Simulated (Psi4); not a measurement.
**B3LYP/pcseg-2 (sweep point 10) run of Cl2 (chlorine)**

Aim: the vertical electron affinity of Cl2 (chlorine) at B3LYP/pcseg-2 (sweep point 10), from 2 runs. The job is set up through a Python script.

Program for the calculation: Psi4 1.11.

**Experimental background.**

Molecular chlorine, $\mathrm{Cl_2}$: measured properties

Chlorine is a diatomic gas under ordinary conditions. The values below are compiled ones from reference works and describe the gaseous molecule.

Spectroscopy gives an equilibrium bond length of $0.1989\ \mathrm{nm}$ [7]. Another compilation has $1.99\ \text{Å}$ [2], and an old value from band spectra is $1.98\ \text{Å}$ [8]. The harmonic constant of the stretching vibration is listed as $559.7\ \mathrm{cm^{-1}}$ [2]. An older spectroscopic value of $564.9\ \mathrm{cm^{-1}}$ [7] is doubtful, since it lies above the usual harmonic constant of about $560\ \mathrm{cm^{-1}}$, and the observed fundamental is lower still.

The spectroscopic dissociation energy $D_0$ is $2.481\ \mathrm{eV}$ [7]. The bond dissociation energy at $298\ \mathrm{K}$, from thermochemical data, is $58.2\ \mathrm{kcal/mol}$ [5], or about $2.5\ \mathrm{eV}$; the same figure is also tabulated simply as the bond energy [6]. The value at $298\ \mathrm{K}$ is expected to exceed $D_0$ by about $0.04\ \mathrm{eV}$, because it includes the thermal enthalpy of the atoms and the molecule. A static calculation without spin-orbit coupling should give a well deeper than $D_0$ by roughly $0.1\ \mathrm{eV}$, about one third of it from zero-point energy and the rest from the spin-orbit lowering of the two free atoms.

The first ionization energy is given as $11.48 \pm 0.01\ \mathrm{eV}$ [1] and as $11.50\ \mathrm{eV}$ [2]. For the electron affinity there are two older values, $2.44\ \mathrm{eV}$ [13] and $2.5\ \mathrm{eV}$ [12]. Both are close to the accepted adiabatic affinity of about $2.4\ \mathrm{eV}$; the vertical affinity is much smaller, as the bond lengthens considerably in the anion.

The mean polarizability volume is $4.50\ \text{Å}^3$ from molar refraction [11]. Other compiled values are $4.6 \times 10^{-30}\ \mathrm{m^3}$ [10] and an older $46.1 \times 10^{-25}\ \mathrm{cm^3}$ [9], which agree with each other at about $4.6\ \text{Å}^3$.

The molar heat capacity of the gas at constant pressure is $34.13\ \mathrm{J\,K^{-1}\,mol^{-1}}$ at $288.15\ \mathrm{K}$ and $1\ \mathrm{atm}$ [4]. At constant volume it is $6.01\ \mathrm{cal\,K^{-1}\,mol^{-1}}$ at room temperature [3], slightly below the usual value of roughly $6.1$ in the same unit.

Sources

[1] a printed reference work, on ionization potentials of molecular species
[2] a printed reference work, on atomic polarizabilities and spectroscopic constants of diatomic molecules
[3] a printed reference work, on kinetic theory and specific heats of gases
[4] a printed reference work, on heat capacities of gases and energy equipartition
[5] a printed reference work, on bond dissociation energies of gaseous molecules
[6] a printed reference work, on lone pairs, electronegativity and diatomic bond energies
[7] a printed reference work, on molecular spectroscopy data for small molecules
[8] a printed reference work, on interatomic potentials and constants of diatomic molecules
[9] a printed reference work, on high-pressure gas chromatography with supercritical mobile phases
[10] a printed reference work, on induced dipole interactions and molecular polarizabilities
[11] a printed reference work, on dipole moments and polarizabilities of small molecules
[12] a printed reference work, on ionization and excitation processes in gas plasmas
[13] a printed reference work, on molecular dipole moments, polarizabilities and electron affinities

The runs below aren't set against these values.

## Step 1: The system as given

The species is Cl2 (2 atoms), meant as a singlet with charge 0. SMILES: `ClCl`. The coordinates come from a GFN2-xTB relaxation.

Bond lengths: Cl1–Cl2 2.016 Å.

## Step 2: A single-point energy at B3LYP/pcseg-2 (sweep point 10)

job.py

```python
import psi4

psi4.set_memory(1600000000)
psi4.set_num_threads(1)
psi4.core.set_output_file('psi4.out', False)

molecule = psi4.geometry("""
0 1
Cl     0.859850    -0.286310     0.440860
Cl    -0.859850     0.286310    -0.440860
units angstrom
symmetry c1
""")

psi4.set_options({
    'reference': 'rks',
    'puream': True,
    'scf_type': 'pk',
    'dft_radial_points': 99,
    'dft_spherical_points': 590,
})

result, w = psi4.energy("b3lyp/pcseg-2", molecule=molecule, return_wfn=True)
print(f'total energy {result:.8f} hartree = {result * 27.211386:.5f} eV')
```

Command:

```console
python job.py
```

psi4.out:

```text
[...]
  Running in c1 symmetry.
[...]
  Nuclear repulsion =   75.873834115185900
[...]
  Multiplicity = 1
[...]
  Nalpha       = 17
  Nbeta        = 17
[...]
    Number of basis functions: 68
[...]
   @RKS iter   1:  -920.42477777230658   -6.92255e-02   3.38162e-03 DIIS/ADIIS
[...]
   @RKS iter   6:  -920.44033774580714   -1.50920e-08   1.76235e-07 DIIS
[...]
    Orbital Energies [Eh]
    ---------------------
    Doubly Occupied:
       1A   -101.568603     2A   -101.568602     3A     -9.510433
       4A     -9.510383     5A     -7.275549     6A     -7.275412
       7A     -7.261630     8A     -7.261630     9A     -7.261623
      10A     -7.261623    11A     -0.935092    12A     -0.775510
      13A     -0.475320    14A     -0.412019    15A     -0.412019
      16A     -0.313391    17A     -0.313391
[...]
  @RKS Final Energy:  -920.44033774580714
   => Energetics <=
    Nuclear Repulsion Energy =             75.8738341151859004
    One-Electron Energy =               -1421.5173731752947788
    Two-Electron Energy =                 470.6996077488641959
    DFT Exchange-Correlation Energy =     -45.4964064345625872
    Empirical Dispersion Energy =           0.0000000000000000
    VV10 Nonlocal Energy =                  0.0000000000000000
    Total Energy =                       -920.4403377458072555
[...]
 Multipole Moments:
 ------------------------------------------------------------------------------------
     Multipole            Electronic (a.u.)      Nuclear  (a.u.)        Total (a.u.)
 ------------------------------------------------------------------------------------
 L = 1.  Multiply by 2.5417464519 to convert [e a0] to [Debye]
 Dipole X            :         -0.0000000            0.0000000           -0.0000000
 Dipole Y            :          0.0000000            0.0000000            0.0000000
 Dipole Z            :         -0.0000000            0.0000000           -0.0000000
 Magnitude           :                                                    0.0000000
[...]
```

The script printed:

```text
total energy -920.44033775 hartree = -25046.45732 eV
```

It took 4.5 s on 1 thread of AMD EPYC 7R43 (Zen 3), shared host; peak memory 0.43 GiB.

## Step 3: The doublet anion

job.py

```python
import psi4

psi4.set_memory('1600 MB')
psi4.set_num_threads(1)
psi4.set_output_file('output.dat', False)

molecule = psi4.geometry("""
-1 2
Cl     0.859850    -0.286310     0.440860
Cl    -0.859850     0.286310    -0.440860
symmetry c1
""")

options = {'basis': 'pcseg-2', 'reference': 'uks', 'puream': True, 'scf_type': 'pk', 'dft_radial_points': 99, 'dft_spherical_points': 590, 'maxiter': 150}
psi4.set_options(options)

E, wfn = psi4.energy("b3lyp", molecule=molecule, return_wfn=True)
print(f'b3lyp energy: {E:.10f} Eh')
```

Command:

```console
python job.py
```

output.dat:

```text
[...]
  Running in c1 symmetry.
[...]
  Nuclear repulsion =   75.873834115185900
[...]
  Multiplicity = 2
[...]
  Nalpha       = 18
  Nbeta        = 17
[...]
    Number of basis functions: 68
[...]
   @UKS iter   1:  -920.37821452387868   -2.26623e-02   6.43176e-03 DIIS/ADIIS
[...]
   @UKS iter   7:  -920.47126398463047   -1.62431e-08   1.90394e-07 DIIS
[...]
   @S^2 Observed:                7.522089317E-01
[...]
    Orbital Energies [Eh]
    ---------------------
    Alpha Occupied:
       1A   -101.245979     2A   -101.245978     3A     -9.193818
       4A     -9.193791     5A     -6.957412     6A     -6.957281
       7A     -6.946184     8A     -6.946184     9A     -6.946182
      10A     -6.946182    11A     -0.648737    12A     -0.497225
      13A     -0.204762    14A     -0.137753    15A     -0.137753
      16A     -0.039370    17A     -0.039370    18A      0.069237
    Alpha Virtual:
      19A      0.468269    20A      0.469681    21A      0.515698
      22A      0.515698    23A      0.552898    24A      0.552898
      25A      0.675026    26A      0.675026    27A      0.714465
[...]
  @UKS Final Energy:  -920.47126398463047
   => Energetics <=
    Nuclear Repulsion Energy =             75.8738341151859004
    One-Electron Energy =               -1431.8439588130522679
    Two-Electron Energy =                 481.2729125543136206
    DFT Exchange-Correlation Energy =     -45.7740518410776929
    Empirical Dispersion Energy =           0.0000000000000000
    VV10 Nonlocal Energy =                  0.0000000000000000
    Total Energy =                       -920.4712639846304683
[...]
 Multipole Moments:
 ------------------------------------------------------------------------------------
     Multipole            Electronic (a.u.)      Nuclear  (a.u.)        Total (a.u.)
 ------------------------------------------------------------------------------------
 L = 1.  Multiply by 2.5417464519 to convert [e a0] to [Debye]
 Dipole X            :         -0.0000000            0.0000000           -0.0000000
 Dipole Y            :         -0.0000000            0.0000000           -0.0000000
 Dipole Z            :          0.0000000            0.0000000            0.0000000
 Magnitude           :                                                    0.0000000
[...]
```

The script printed:

```text
b3lyp energy: -920.4712639846 Eh
```

Run time: 6.9 s. Hardware: 1 thread of AMD EPYC 7R43 (Zen 3), shared host; peak memory 0.42 GiB.

## Step 4: Summary of results

At B3LYP/pcseg-2 (sweep point 10):

| quantity | value |
| --- | --- |
| singlet Cl2: total energy | -920.44034 Eh |
| singlet Cl2: dipole moment | 0.00 D |
| singlet Cl2: HOMO energy | -8.53 eV |
| singlet Cl2: LUMO energy | -3.61 eV |
| singlet Cl2: HOMO–LUMO gap | 4.92 eV |
| doublet anion: total energy | -920.47126 Eh |
| doublet anion: HOMO energy (highest over α and β) | 1.88 eV |
| doublet anion: LUMO energy (lowest over α and β) | 4.55 eV |
| doublet anion: ⟨S²⟩ | 0.752 |
| vertical electron affinity (to the doublet anion) | 0.842 eV |

**Reading.** At fixed nuclei the extra electron is bound by 0.84 eV (19.4 kcal/mol). The basis has no diffuse functions, so the error can be as large as this value. The HOMO (doublet anion) lies at positive energy, 1.88 eV; only total energies tell whether the electron is bound.
